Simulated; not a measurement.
**GaN (F-43m): single point**

What energy and properties does GaN (F-43m) have at the given structure? A script is to give a single point; the system is GaN (F-43m).

Program: an electronic-structure code, driven from Python. Level of theory: DFT with a functional composed in the script, plane waves, PAW. These are calculated values, not measurements.

**1. Starting point**

The structure is cubic, space group F-43m (No. 216). The conventional cell has a = 4.507 Å, b = 4.507 Å, c = 4.507 Å, α = 90.00°, β = 90.00°, γ = 90.00°. Ga (site symmetry -43m) has 4 N at 1.95 Å as nearest neighbours. Around N (site symmetry -43m) lie 4 Ga at 1.95 Å.

gan.cif, read by the script:

```cif
data_GaN
_cell_length_a 3.186931
_cell_length_b 3.186931
_cell_length_c 3.186931
_cell_angle_alpha 60.00000
_cell_angle_beta 60.00000
_cell_angle_gamma 60.00000
_symmetry_space_group_name_H-M 'P 1'
_symmetry_Int_Tables_number 1
loop_
_symmetry_equiv_pos_as_xyz
'x, y, z'
loop_
_atom_site_label
_atom_site_type_symbol
_atom_site_fract_x
_atom_site_fract_y
_atom_site_fract_z
Ga1 Ga    0.000000    0.000000    0.000000
N2 N    0.750000    0.750000    0.750000
```

**2. The script**

Contents of gan_scf.py:

```python
"""SCF run for GaN."""

import dft as az
from ase.io import read
import matplotlib.pyplot as plt
import numpy as np


def main() -> None:
    atoms = read("gan.cif")
    structure = az.Crystal.from_ase(atoms)

    # settings of the run
    base = structure.calculation()
    base = base.functional(exchange="slater", correlation="lda")
    base = base.accuracy("high")
    base = base.kpoints(8, center="gamma")
    base = base.occupations("fixed")
    base = base.scf(tolerance=1e-07, lower_state_search="light")
    base = base.bader_charges()
    base = base.density()
    done = base.run(threads=1)
    report = done.report

    for key in ("converged", "n_iterations", "n_electrons", "n_kpoints", "n_pw", "n_symmetry_ops", "free_energy_ev", "fermi_energy_ev"):
        print(f"{key:18s} {report[key]}")

    charges = done.bader_charges()
    for atom in charges.atoms:
        print(f"Bader charge {atom.symbol:2s} {atom.partial_charge_e:+.3f} e")

    field = sum(channel.density_e_per_ang3 for channel in done.density().channels[:2])
    fig, ax = plt.subplots(figsize=(4, 3.4))
    shown = ax.imshow(np.log10(np.clip(field[:, :, 0].T, 1e-3, None)), origin="lower", extent=(0, 1, 0, 1))
    fig.colorbar(shown, label="log10 density (e/A^3)")
    ax.set(xlabel="fraction of grid vector 1", ylabel="fraction of grid vector 2")
    fig.savefig("density_plane.png", dpi=100)
    print(f"plane through the origin: {field[:, :, 0].min():.4f} to {field[:, :, 0].max():.4f} e/A^3")


if __name__ == "__main__":
    main()
```

**3. The input behind the calls**

The package turns the script's settings into the engine's input:

```yaml
crystal:
  lattice:
    - [3.186931, 0.0, 0.0]
    - [1.5934655000000004, 2.7599632061081447, 0.0]
    - [1.5934655000000004, 0.9199877353693817, 2.6021182651525785]
  atoms:
    - { symbol: Ga, position: [0.0, 0.0, 0.0] }
    - { symbol: "N", position: [0.7500000000000001, 0.75, 0.75] }
accuracy: high
kpoints:
  mp_grid:
    grid: [8, 8, 8]
    shift: [0.0, 0.0, 0.0]
hamiltonian:
  xc:
    exchange: slater
    correlation: lda
scf:
  convergence:
    dr2_threshold: 1.0e-07
  lower_state_search: light
  occupations:
    method: fixed
output:
  write_density: true
  bader: true
```

**4. Running it**

On the command line:

```
python gan_scf.py
```

**Question.** What results will this script give? Wanted: free energy; gap on the mesh; Bader charges.

The runs gave:

| quantity | value |
| --- | --- |
| free energy | -4082.0667 eV (-2041.0334 eV/atom) |
| gap on the mesh | 1.73 eV |
| Bader charges | Ga +1.50, N -1.50 e |

**Reading.** On the mesh the gap is 1.73 eV; the true edges may lie between its points. A measured gap of GaN is 3.299 eV (direct; 0 K; a printed reference work, textbook); the calculated 1.73 eV misses it by -47.5 %. No excitons or temperature enter the calculation. By Bader's charges (1.5 e at most) the bonding is polar. Caveats:
- With fixed filling the reported Fermi level is the top filled level among the k-points of the SCF.
- An absolute Fermi energy rests on an arbitrary zero of the periodic potential and has no direct meaning.
- Grid values close to the nuclei reflect the PAW or pseudopotential construction, not the all-electron fields.
- This cell is a computed structure, which may not be the phase found in nature.

**Sources of the measured values.**

A printed reference work, textbook reports, for a bulk crystal of GaN at 0 K: band gap 3.299 eV (direct).

Of two timed runs behind this (inputs of 2 atoms), the shorter needed 17 s of wall time and the longer 18 s, on one thread of Arm Neoverse V2. The hosts were shared, so the times are rough. The program was a development build.
